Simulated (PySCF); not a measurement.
**BrF (bromine fluoride) at SCS-MP2/cc-pVTZ**

What is the vertical ionisation energy of BrF (bromine fluoride) at SCS-MP2/cc-pVTZ? Input form: a Python script.

Program for the calculation: PySCF 2.14.0.

7 further runs of the same task are left out: 7 set aside as unsound or not needed.

**Experimental background.**

All values here are compiled ones for gaseous BrF, better suited to checking a calculation broadly than to fine tests.

The bond length is given as 1.76 Å, mainly from molecular spectroscopy [4], and as 1.7556 Å [5]. The second is an older value, slightly below the usual equilibrium length of 1.76 Å, so its last two digits should carry little weight.

The bond dissociation energy is 59.4 kcal/mol at 298 K [9]. The same figure recurs elsewhere [10][11] and counts once; it is old, and some later compilations give more. A static calculation without spin-orbit coupling should come out roughly 4 kcal/mol higher, mostly because of the splitting in atomic bromine. Zero-point energy, about 1 kcal/mol, is nearly cancelled by the thermal correction to 298 K.

The formation enthalpy is −58.6 kJ/mol at 298.15 K [1], −12.1 ± 0.4 kcal/mol (about −51 kJ/mol) at 0 K [3], and −93.8 kJ/mol in another compilation [2]. The first two agree once the heat content of the elements, chiefly condensed bromine, is allowed for. Combined with the enthalpies of the gaseous atoms, −58.6 kJ/mol also reproduces the dissociation energy above, whereas −93.8 kJ/mol would require a bond stronger by some 35 kJ/mol and is doubtful.

The dipole moment is listed as 1.42 D [6] and 1.29 D [7]. The lower figure is an old microwave value, and later measurements support the higher.

The ⁷⁹Br quadrupole coupling is 1089.0 MHz in magnitude [8], an old value that tests the size of the computed field gradient but not its sign.

Sources

[1] a printed reference work, on standard electrode potentials and thermochemical data tables
[2] a printed reference work, on standard thermodynamic properties of inorganic substances
[3] a printed reference work, on enthalpies of formation of small gas molecules
[4] a printed reference work, on bond energies and bond lengths of simple molecules
[5] a printed reference work, on bond force constants and lengths of diatomic molecules
[6] a printed reference work, on molecular shape, bond polarity and dipole moments
[7] a printed reference work, on preparation and properties of halogen fluorides
[8] a printed reference work, on nuclear quadrupole coupling in diatomic halides
[9] a printed reference work, on bond dissociation energies of gaseous molecules
[10] a printed reference work, on lone pairs, electronegativity and diatomic bond energies
[11] a printed reference work, on thermodynamic properties of gaseous interhalogen compounds

This is context; the session makes no direct comparison.

### 1 The molecule

BrF: 2 atoms, total charge 0, spin state singlet. SMILES: `FBr`. The shape is that of a GFN2-xTB optimisation.

Bond lengths: F1–Br2 1.800 Å.

### 2 The energy at SCS-MP2/cc-pVTZ

File job.py:

```python
from pyscf import gto, mp

mol = gto.M(
    atom='F 0.000000 0.000000 0.000000; Br 0.000000 0.000000 1.799940',
    max_memory=1860,
    basis='cc-pvtz',
    spin=0,
    verbose=3,
)

mf = mol.RHF()
mf.conv_tol = 1e-10
mf.kernel()
if not mf.converged:
    mf = mf.newton().run(mf.mo_coeff, mf.mo_occ)

pt = mp.MP2(mf, frozen=10).run()
e_tot = mf.e_tot + 1.2 * pt.e_corr_os + pt.e_corr_ss / 3
print(f'total energy: {e_tot:.8f} hartree')
```

Launch:

```sh
OMP_NUM_THREADS=1 python job.py
```

Log:

```text
converged SCF energy = -2671.86249113309
E(RMP2) = -2672.34427390994  E_corr = -0.481782776856411
E(SCS-RMP2) = -2672.32750102625  E_corr = -0.465009893158312
total energy: -2672.32750103 hartree
```

It took 1.2 s on 1 thread of Intel Xeon 6975P-C (Granite Rapids), shared host; peak memory 0.16 GiB.

### 3 The doublet cation at the same level

File input.py:

```python
from pyscf import gto, mp

mol = gto.Mole()
mol.atom = 'F 0.000000 0.000000 0.000000; Br 0.000000 0.000000 1.799940'
mol.spin = 1
mol.verbose = 3
mol.charge = 1
mol.max_memory = 1860
mol.basis = 'cc-pvtz'
mol.build()

mf = mol.UHF()
mf.conv_tol = 1e-10
mf.kernel()
if not mf.converged:
    mf = mf.newton().run(mf.mo_coeff, mf.mo_occ)

pt = mp.MP2(mf, frozen=10).run()
etot = mf.e_tot + 1.2 * pt.e_corr_os + pt.e_corr_ss / 3
print(f'total energy: {etot:.8f} hartree')
```

Launch:

```sh
OMP_NUM_THREADS=1 python input.py
```

Log:

```text
converged SCF energy = -2671.44887219177  <S^2> = 0.86218341  2S+1 = 2.1092021
E(UMP2) = -2671.89558992274  E_corr = -0.446717730974541
E(SCS-UMP2) = -2671.87954426757  E_corr = -0.430672075806883
total energy: -2671.87954427 hartree
```

It took 1.9 s on 1 thread of Intel Xeon 6975P-C (Granite Rapids), shared host; peak memory 0.17 GiB.

### 4 Summary of results

Level: SCS-MP2/cc-pVTZ, 10 core orbitals frozen.

| quantity | value |
| --- | --- |
| singlet BrF: total energy | -2672.32750 Eh |
| singlet BrF: dipole moment (Hartree–Fock density) | 1.91 D |
| singlet BrF: HOMO energy (Hartree–Fock orbitals) | -12.41 eV |
| singlet BrF: LUMO energy (Hartree–Fock orbitals) | 0.55 eV |
| singlet BrF: HOMO–LUMO gap (Hartree–Fock orbitals) | 12.96 eV |
| singlet BrF: correlation energy (10 core orbitals frozen) | -465.0 mEh |
| doublet cation: total energy | -2671.87954 Eh |
| doublet cation: HOMO energy (Hartree–Fock orbitals) (highest over α and β) | -21.22 eV |
| doublet cation: LUMO energy (Hartree–Fock orbitals) (lowest over α and β) | -10.10 eV |
| doublet cation: correlation energy (10 core orbitals frozen) | -430.7 mEh |
| doublet cation: ⟨S²⟩ of the reference determinant | 0.862 |
| vertical ionisation energy (to the doublet cation) | 12.190 eV |

The vertical ionisation energy comes to 12.19 eV (281 kcal/mol). ⟨S²⟩ (doublet cation) is 0.86 where a pure doublet has 0.75: the reference is spin-contaminated.
